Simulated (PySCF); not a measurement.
**M06-L/cc-pVTZ run of LiF (SMILES [Li][F])**

Aim: the energy change on altering one bond length of LiF at M06-L/cc-pVTZ, from 2 runs. 

Program for the calculation: PySCF 2.14.0.

5 further runs of the same task are left out: 5 set aside as unsound or not needed.

**Experimental background.**

These values describe the gas-phase molecule, not the rock-salt crystal, and are taken from reference works.

Molecular spectroscopy gives a harmonic wavenumber ωe of 910.3 cm⁻¹ and a rotational constant Be of 1.345 cm⁻¹ for the X ¹Σ⁺ ground state [9]. Both fit the common isotopologue ⁷Li¹⁹F; with ⁶Li the first would be about 6% higher and the second about 12% higher. The counterpart of ωe is a computed harmonic wavenumber, not an anharmonic fundamental.

For the structure, one compilation gives an equilibrium distance of 1.56 Å [7] and another a bond length of 1.564 Å [8]. The second figure also follows from Be with the masses of ⁷Li and ¹⁹F.

The electric dipole moment is given as 6.3 D [2], 6.33 D [3] and 21.11 × 10⁻³⁰ C m [1]. The last two are the same value in different units, to within rounding.

In thermochemistry, the bond energy is put at 135.8 kcal/mol [4], 138 kcal/mol [6] and 573 kJ/mol [5], the last falling between the other two. These energies refer to separation into neutral atoms, although the molecule is strongly ionic near its equilibrium distance. Their spread of about 2 kcal/mol makes them a coarse test of a calculation.

For the gas-phase reaction Li + HF → LiF + H, the energy change is −0.95 kcal/mol with zero-point energy included and +3.50 kcal/mol without it [10]. The sign changes because the stiff vibration of HF holds much more zero-point energy than that of LiF. A difference of bare electronic energies therefore belongs beside the positive value.

Sources

[1] a printed reference work, on ionic bonding in gas-phase alkali halide molecules
[2] a printed reference work, on supercell quantum mechanical methods for crystal defects
[3] a printed reference work, on bond lengths and dipole moments of small molecules
[4] a printed reference work, on bonding in heteronuclear diatomic molecules
[5] a printed reference work, on melting points, boiling points and bond dissociation energies
[6] a printed reference work, on polar covalence and bond energies of gaseous halides
[7] a printed reference work, on thermodynamic properties and molecular dipole moments tables
[8] a printed reference work, on calculated and experimental geometries of small molecules
[9] a printed reference work, on spectroscopic constants of diatomic molecules
[10] a printed reference work, on ab initio potential surface of lithium-hydrogen fluoride reaction

This is context; the session makes no direct comparison.

**1. The structure to begin with**

LiF: 2 atoms, total charge 0, spin state singlet. As SMILES, `[Li][F]`. The coordinates come from a PBE0-D4/def2-TZVP relaxation.

Bond lengths: Li1–F2 1.560 Å.

**2. The energy at M06-L/cc-pVTZ**

job.py reads:

```python
from pyscf import gto, dft

mol = gto.Mole()
mol.atom = 'Li -0.664430 0.218370 -0.344950; F 0.664430 -0.218370 0.344950'
mol.verbose = 3
mol.max_memory = 1860
mol.basis = 'cc-pvtz'
mol.build()

mf = dft.RKS(mol, xc='m06-l')
mf.conv_tol = 1e-10
mf.grids.level = 5
mf.kernel()
if not mf.converged:
    mf = mf.newton().run(mf.mo_coeff, mf.mo_occ)

energy = mf.e_tot
print('Final energy', energy)
```

Launch:

```sh
OMP_NUM_THREADS=1 python job.py
```

The program printed:

```text
converged SCF energy = -107.451316243997
Final energy -107.45131624399718
```

Wall time 6.3 s (1 thread of Arm Neoverse V1, shared host); peak memory 0.31 GiB.

**3. The distorted shape at the same level**

run.py reads:

```python
from pyscf import gto, dft

molecule = gto.M(
    atom='''
Li      -0.863741       0.283875      -0.448426
F        0.664430      -0.218370       0.344950
''',
    verbose=3,
    basis='cc-pvtz',
    max_memory=1860,
    charge=0,
)

mf = dft.RKS(molecule, xc='m06-l')
mf.conv_tol = 1e-10
mf.grids.level = 5
mf.kernel()
if not mf.converged:
    mf = mf.newton().run(mf.mo_coeff, mf.mo_occ)

e_tot = mf.e_tot
print('E(%s) = %.9f' % ('M06-L', e_tot))
```

Launch:

```sh
OMP_NUM_THREADS=1 python run.py
```

The program printed:

```text
converged SCF energy = -107.441490067798
E(M06-L) = -107.441490068
```

It took 6.3 s on 1 thread of Arm Neoverse V1, shared host; peak memory 0.31 GiB.

**4. What came out**

At M06-L/cc-pVTZ:

```
                                                          quantity          value
                                         first shape: total energy  -107.45132 Eh
                                        first shape: dipole moment         6.15 D
                                          first shape: HOMO energy       -6.11 eV
                                          first shape: LUMO energy       -1.52 eV
                                        first shape: HOMO–LUMO gap        4.59 eV
                                     distorted shape: total energy  -107.44149 Eh
                                    distorted shape: dipole moment         7.09 D
                                      distorted shape: HOMO energy       -5.45 eV
                                      distorted shape: LUMO energy       -1.68 eV
                                    distorted shape: HOMO–LUMO gap        3.77 eV
energy change with the Li1–F2 bond stretched from 1.560 to 1.794 Å       0.267 eV
```

With the Li1–F2 bond stretched from 1.560 to 1.794 Å the energy rises by 0.27 eV (25.8 kJ/mol). The first shape isn't relaxed at this level, so the change isn't measured from a minimum.
